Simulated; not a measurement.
# GaN (F-43m): calculation of the dielectric tensor and Born charges, by script

How polarisable is GaN (F-43m), and how large are its Born charges? Aim: a calculation of the dielectric tensor and Born charges, for GaN (F-43m), run from a script.

All numbers are computed with the Python package of the program. Level of theory: DFT PBE, plane waves, PAW.

**What was measured.**

From a printed reference work, textbook, for a bulk crystal of GaN at 0 K: band gap 3.299 eV (direct).

The results are compared with them further down.

### Step 1. The system

The structure is cubic, space group F-43m (No. 216). The conventional cell has a = 4.507 Å, b = 4.507 Å, c = 4.507 Å, α = 90.00°, β = 90.00°, γ = 90.00°. Ga (site symmetry -43m) is surrounded by 4 N at 1.95 Å. Around N (site symmetry -43m) lie 4 Ga at 1.95 Å.

No structure file is read: the coordinates are typed or built in the script.

### Step 2. Script

eps_gan.py

```python
"""High-frequency dielectric tensor and Born charges of GaN."""

import warnings

import dft
import numpy as np

FUNCTIONAL = "PBE"
TOLERANCE = 1e-09
SMEARING = "fixed"


def main() -> None:
    warnings.simplefilter("ignore", dft.DeckWarning)

    lattice = dft.Lattice.of(
        (0.0, 2.253501, 2.253501),
        (2.253501, 0.0, 2.253501),
        (2.253501, 2.253501, 0.0),
    )
    sites = [
        ("Ga", (0.0, 0.0, 0.0)),
        ("N", (0.75, 0.75, 0.75)),
    ]
    xtal = dft.Crystal(lattice=lattice)
    for symbol, position in sites:
        xtal = xtal.atom(symbol, position)

    # an insulator: whole occupations
    calculation = (
        xtal.calculation()
        .functional(FUNCTIONAL)
        .kpoints(8)
        .scf(tolerance=TOLERANCE)
        .occupations(SMEARING)
        .dielectric()
    )
    out = calculation.run(threads=1, backend="cpu")
    response = out.dielectric
    eps = np.asarray(response.eps_inf)

    print("eps_inf")
    print(np.round(eps, 3) + 0.0)
    for index, (site, z) in enumerate(zip(out.lattice.sites, response.zstar_e)):
        print("Born charge tensor of", site.symbol, index)
        print(np.round(z, 3) + 0.0)
    print(f"charge neutrality missed by {response.zstar_sum_residual_pre_e:.4f} e before the sum rule")


if __name__ == "__main__":
    main()
```

### Step 3. Launch

Run with:

```console
$ python eps_gan.py
```

Standard output:

```text
eps_inf
[[5.964 0.    0.   ]
 [0.    5.964 0.   ]
 [0.    0.    5.964]]
Born charge tensor of Ga 0
[[2.672 0.    0.   ]
 [0.    2.672 0.   ]
 [0.    0.    2.672]]
Born charge tensor of N 1
[[-2.672  0.     0.   ]
 [ 0.    -2.672  0.   ]
 [ 0.     0.    -2.672]]
charge neutrality missed by 0.0009 e before the sum rule
```

It took 52 s on 1 thread of Arm Neoverse N1, shared host; peak memory 0.47 GiB.

### Step 4. Size and end state of the run

From the engine's report, whether the script printed it or not:

```csv
item,value
SCF cycles in all,13
k-points solved,95
plane waves,459
bands,13
valence electrons,18
free energy (eV),-4167.89777
Fermi level (eV),9.650
"lowest empty less highest filled level on the mesh, by band count (eV)",1.717
```

### Step 5. Dielectric response

Electronic dielectric tensor:

```
5.964 0.000 0.000
0.000 5.964 0.000
0.000 0.000 5.964
```

| atom | Z*xx | Z*yy | Z*zz |
| --- | --- | --- | --- |
| Ga1 | 2.672 | 2.672 | 2.672 |
| N2 | -2.672 | -2.672 | -2.672 |

### Step 6. What came out

| quantity | value |
| --- | --- |
| free energy | -4167.8978 eV (-2083.9489 eV/atom) |
| gap on the mesh | 1.72 eV |
| electronic dielectric constant | 5.96 |
| largest mean Born charge | +2.67 e on Ga |

The mean electronic dielectric constant of 5.96 means a refractive index near 2.44 below the gap, the same along all axes. The ions' share of the static constant isn't in it. On the mesh the gap is 1.72 eV; the true edges may lie between its points. Against the measured gap of GaN, 3.299 eV (direct; 0 K; a printed reference work, textbook), the calculated 1.72 eV is off by -48.0 %. Semilocal functionals underestimate gaps, which is the main cause of such a shortfall; excitons and temperature, left out, lower measured gaps and so can't explain it. Reading the output:
- The Fermi level of a run with fixed occupations marks the highest occupied state on its mesh, not mid-gap.
- The structure comes from a database of computed cells and needn't be a stable or known phase.
- This is the electronic (clamped-ion) response; a semilocal gap that is too small tends to raise it. The typed mesh is that of the SCF; the response is solved on denser meshes that the run picks.
